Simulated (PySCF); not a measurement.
**GeF2 (SMILES [F][Ge][F]) at r2SCAN/cc-pVDZ**

Aim: the vertical ionisation energy of GeF2 at r2SCAN/cc-pVDZ, from 2 runs. 

Program for the calculation: PySCF 2.14.0.

**What is known from experiment.**

Gas-phase and matrix data for the germanium difluoride molecule, GeF₂

All values here are compiled in reference works and describe the single GeF₂ molecule, not the solid difluoride. The structure is the best established part. Microwave spectroscopy of the gas gives an equilibrium Ge–F bond length of 1.7321 Å [3] and an equilibrium F–Ge–F angle of 97.17° [3] or 97.15° [4]. Being equilibrium parameters, they can be set directly beside a computed energy minimum. The electric dipole moment of the gas-phase molecule is 2.61 D [2].

The electronic origin T₀₀ of the lowest-lying ³B₁ state, measured from the ¹A₁ ground state by electronic spectroscopy of the gas, is 30582.7 cm⁻¹ [5]. It connects the vibrational ground levels of the two states and is neither a vertical excitation energy nor a difference between potential minima.

For the molecule held in a matrix, two sets of stretching wavenumbers are compiled. One places the symmetric stretch ν₁ at 692 cm⁻¹ and the antisymmetric stretch ν₃ at 663 cm⁻¹ [6]; the other has 685 and 655 cm⁻¹ [7]. The sets differ by 7 to 8 cm⁻¹, but in both the symmetric stretch is the higher of the two. The bend ν₂ is given as 263 cm⁻¹ [7], a value that may come from gas-phase work rather than from a matrix. Anharmonicity lowers the observed stretching fundamentals by roughly 1% relative to computed harmonic wavenumbers.

The enthalpy of formation of the gas from the elements at 298 K is −574 ± 20 kJ/mol [1]. An uncertainty of that size, about 0.2 eV per molecule, allows only a coarse check on computed energies.

Sources

[1] a printed reference work, on enthalpies of formation of free radicals
[2] a printed reference work, on electric dipole moments of small molecules
[3] a printed reference work, on gas-phase molecular structures, bond lengths and angles
[4] a printed reference work, on gas-phase structures of small inorganic molecules
[5] a printed reference work, on spectroscopy of triatomic heavy carbene analogs
[6] a printed reference work, on vibrational frequencies of triatomic metal halide molecules
[7] a printed reference work, on vibrational frequencies of triatomic metal halides

This is context; the session makes no direct comparison.

### 1 The system as given

GeF2: 3 atoms, total charge 0, spin state singlet. SMILES: `[F][Ge][F]`. The shape is that of a PBE0-D4/def2-TZVP optimisation.

Bond lengths: F1–Ge2 1.745 Å, Ge2–F3 1.745 Å. Angles: F1–Ge2–F3 97.2°.

### 2 The energy at r2SCAN/cc-pVDZ

File job.py:

```python
from pyscf import gto, dft

molecule = gto.M(
    atom='''
F     -1.277266    -2.082100    -0.940139
Ge     1.204700    -0.557847     0.605090
F      0.052156     2.517304     0.310104
''',
    max_memory=1860,
    charge=0,
    unit='bohr',
    basis='cc-pvdz',
    verbose=3,
)

calc0 = dft.RKS(molecule)
calc0.xc = 'r2scan'
calc0.grids.level = 3
calc0.conv_tol = 1e-10
calc0.kernel()
if not calc0.converged:
    calc0 = calc0.newton().run(calc0.mo_coeff, calc0.mo_occ)

energy = calc0.e_tot
print('E(%s) = %.9f' % ('R2SCAN', energy))
```

The run is started by

```sh
$ OMP_NUM_THREADS=1 python job.py
```

The log of the run:

```text
converged SCF energy = -2276.64191441086
E(R2SCAN) = -2276.641914411
```

Wall time 4.5 s (1 thread of Arm Neoverse V1, shared host); peak memory 0.24 GiB.

### 3 The doublet cation, same level

File input.xyz:

```xyz
3
F2Ge
F     -0.675900    -1.101800    -0.497500
Ge     0.637500    -0.295200     0.320200
F      0.027600     1.332100     0.164100
```

File run.py:

```python
from pyscf import gto, dft

system = gto.Mole()
system.atom = 'input.xyz'
system.max_memory = 1860
system.spin = 1
system.charge = 1
system.verbose = 4
system.basis = 'cc-pvdz'
system.build()

myscf = dft.UKS(system, xc='r2scan')
myscf.conv_tol = 1e-10
myscf.grids.level = 3
myscf.kernel()
if not myscf.converged:
    myscf = myscf.newton().run(myscf.mo_coeff, myscf.mo_occ)

e_final = myscf.e_tot
print(f'total energy: {e_final:.8f} hartree')
```

The run is started by

```sh
$ OMP_NUM_THREADS=1 python run.py
```

The log of the run:

```text
PySCF version 2.14.0

[INPUT] num. atoms = 3
[INPUT] num. electrons = 49
[INPUT] charge = 1
[INPUT] spin (= nelec alpha-beta = 2S) = 1
[INPUT] symmetry False subgroup None
[INPUT] Mole.unit = angstrom
[INPUT] Symbol           X                Y                Z      unit          X                Y                Z       unit  Magmom
[INPUT]  1 F     -0.675900000000  -1.101800000000  -0.497500000000 AA   -1.277265887594  -2.082100244046  -0.940138746971 Bohr   0.0
[INPUT]  2 Ge     0.637500000000  -0.295200000000   0.320200000000 AA    1.204700404410  -0.557847151972   0.605090305086 Bohr   0.0
[INPUT]  3 F      0.027600000000   1.332100000000   0.164100000000 AA    0.052156441038   2.517304170533   0.310104057041 Bohr   0.0

nuclear repulsion = 191.062717693672
number of shells = 16
number of NR pGTOs = 129
number of NR cGTOs = 55
basis = cc-pvdz
ecp = {}

[... 37 lines left out ...]
WARN: HOMO -0.303722732618574 >= LUMO -0.303722732618576
[... 50 lines left out ...]
converged SCF energy = -2276.22273688904  <S^2> = 0.75607785  2S+1 = 2.0060686
total energy: -2276.22273689 hartree
```

Wall time 8.7 s (1 thread of Arm Neoverse V1, shared host); peak memory 0.26 GiB.

### 4 Summary of results

At r2SCAN/cc-pVDZ:

```
                                          quantity           value
                        singlet GeF2: total energy  -2276.64191 Eh
                       singlet GeF2: dipole moment          2.19 D
                         singlet GeF2: HOMO energy        -7.77 eV
                         singlet GeF2: LUMO energy        -3.14 eV
                       singlet GeF2: HOMO–LUMO gap         4.63 eV
                      doublet cation: total energy  -2276.22274 Eh
doublet cation: HOMO energy (highest over α and β)       -16.93 eV
 doublet cation: LUMO energy (lowest over α and β)       -14.90 eV
                              doublet cation: ⟨S²⟩           0.756
vertical ionisation energy (to the doublet cation)       11.406 eV
```

In words: The vertical ionisation energy comes to 11.41 eV (263 kcal/mol). The negative HOMO energy of the first species, 7.77 eV, lies 3.64 eV below that difference.
